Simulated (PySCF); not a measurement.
**CCSD(T)/cc-pVTZ run of NClO (nitrosyl chloride)**

Aim: the vertical ionisation energy of NClO (nitrosyl chloride) at CCSD(T)/cc-pVTZ, from 2 runs. The job is set up through a Python script.

The results are computed with PySCF 2.14.0.

1 further run of the same task is left out (set aside as unsound or not needed).

**What is known from experiment.**

Nitrosyl chloride is a bent triatomic molecule in which nitrogen is the central atom, bonded to oxygen and to chlorine. The properties below refer to the gas and are compiled values from reference works.

The Cl–N–O angle is 113.3° in the r0 structure, which is an effective geometry for the ground vibrational level [6]. The rotational constants of that level are A0 = 2.849 cm⁻¹, B0 = 0.191 cm⁻¹ and C0 = 0.179 cm⁻¹ [6]. Since B0 and C0 differ by only 0.012 cm⁻¹ while A0 is some fifteen times larger, the molecule is a near-prolate asymmetric top. Its total dipole moment is 1.9 D [5], and its first ionisation energy is 10.87 ± 0.01 eV [4].

The enthalpy of formation of the gas from the elements is 51.71 kJ/mol at 298.15 K [1]; a second work lists the standard value as 51.7 kJ/mol [3]. For the ideal gas at 0 K it is 12.83 ± 0.2 kcal/mol [2], or about 54 kJ/mol. The difference of about 2 kJ/mol between the two temperatures is in line with the heat contents involved, as the elements together take up slightly more heat on warming than the compound does. Zero-point motion makes the 0 K enthalpy higher, by roughly 0.7 kcal/mol, than the static energy difference between the molecule and its elements.

Sources

[1] a printed reference work, on standard thermodynamic data of inorganic substances
[2] a printed reference work, on enthalpies of formation of small gas molecules
[3] a printed reference work, on standard thermodynamic properties of inorganic substances
[4] a printed reference work, on gas-phase ionization energies and ion thermochemistry of chlorine compounds
[5] a printed reference work, on dielectric and surface properties of inorganic substances
[6] a printed reference work, on rotational constants and geometry of small molecules

The runs below aren't set against these values.

## Step 1: The system as given

NClO: 3 atoms, total charge 0, spin state singlet. SMILES: `O=NCl`. Geometry: relaxed at GFN2-xTB.

Bond lengths: O1–N2 1.163 Å, N2–Cl3 1.793 Å. Angles: O1–N2–Cl3 115.6°.

## Step 2: The energy at CCSD(T)/cc-pVTZ

File input.py:

```python
from pyscf import gto, cc

molecule = gto.M(
    atom='O 0.995450 -0.326040 0.512650; N 0.005860 -0.551390 -0.056070; Cl -1.001310 0.877440 -0.456580',
    basis='cc-pvtz',
    verbose=3,
    charge=0,
    max_memory=1860,
)

mf = molecule.RHF()
mf.conv_tol = 1e-10
mf.kernel()
if not mf.converged:
    mf = mf.newton().run(mf.mo_coeff, mf.mo_occ)

mycc = cc.CCSD(mf, frozen=7)
mycc.kernel()
e_t = mycc.ccsd_t()
e_tot = mycc.e_tot + e_t
print(f'total energy: {e_tot:.8f} hartree')
```

Launch:

```sh
$ OMP_NUM_THREADS=1 python input.py
```

What it wrote:

```text
converged SCF energy = -588.765254083097
E(CCSD) = -589.4037623147738  E_corr = -0.6385082316763122
CCSD(T) correction = -0.0339871509017812
total energy: -589.43774947 hartree
```

It took 30 s on 1 thread of Arm Neoverse V2, shared host; peak memory 0.51 GiB.

## Step 3: The doublet cation at the same level

File input.py:

```python
from pyscf import gto, cc

molecule = gto.M(
    atom='''
O    0.995450  -0.326040   0.512650
N    0.005860  -0.551390  -0.056070
Cl  -1.001310   0.877440  -0.456580
''',
    verbose=3,
    spin=1,
    max_memory=1860,
    charge=1,
    basis='cc-pvtz',
)

mf = molecule.UHF()
mf.conv_tol = 1e-10
mf.kernel()
if not mf.converged:
    mf = mf.newton().run(mf.mo_coeff, mf.mo_occ)

mycc = cc.CCSD(mf, frozen=7)
mycc.kernel()
e_t = mycc.ccsd_t()
energy = mycc.e_tot + e_t
print(f'total energy: {energy:.8f} hartree')
```

Launch:

```sh
$ OMP_NUM_THREADS=1 python input.py
```

What it wrote:

```text
converged SCF energy = -588.388827138504  <S^2> = 0.97360931  2S+1 = 2.2123375
E(UCCSD) = -588.9977259626371  E_corr = -0.6088988241329235
UCCSD(T) correction = -0.0329164422738576
total energy: -589.03064240 hartree
```

Wall time 2.9 min (1 thread of Arm Neoverse V2, shared host); peak memory 2.6 GiB.

## Step 4: What came out

Level: CCSD(T)/cc-pVTZ, 7 core orbitals frozen.

| quantity | value |
| --- | --- |
| singlet NClO: total energy | -589.43775 Eh |
| singlet NClO: dipole moment (Hartree–Fock density) | 0.34 D |
| singlet NClO: HOMO energy (Hartree–Fock orbitals) | -12.00 eV |
| singlet NClO: LUMO energy (Hartree–Fock orbitals) | 1.48 eV |
| singlet NClO: HOMO–LUMO gap (Hartree–Fock orbitals) | 13.49 eV |
| singlet NClO: correlation energy (7 core orbitals frozen) | -672.5 mEh |
| singlet NClO: (T) correction | -33.99 mEh |
| singlet NClO: T1 diagnostic | 0.022 |
| doublet cation: total energy | -589.03064 Eh |
| doublet cation: HOMO energy (Hartree–Fock orbitals) (highest over α and β) | -20.82 eV |
| doublet cation: LUMO energy (Hartree–Fock orbitals) (lowest over α and β) | -8.56 eV |
| doublet cation: correlation energy (7 core orbitals frozen) | -641.8 mEh |
| doublet cation: (T) correction | -32.92 mEh |
| doublet cation: ⟨S²⟩ of the reference determinant | 0.974 |
| doublet cation: T1 diagnostic | 0.053 |
| vertical ionisation energy (to the doublet cation) | 11.078 eV |

In words: Removing an electron at fixed nuclei costs 11.08 eV (255 kcal/mol). The T1 diagnostic (singlet NClO) of 0.022 is above the customary mark for such species, so a single reference may not serve. Mulliken charges (singlet NClO) of the mean-field density run from -0.10 on O1 to +0.18 on N2; they depend strongly on the basis. The triples (singlet NClO) make up 5.1 % of the correlation energy. ⟨S²⟩ (doublet cation) is 0.97 where a pure doublet has 0.75: the reference is spin-contaminated. The T1 diagnostic (doublet cation) of 0.053 is above the customary mark for such species, so a single reference may not serve.
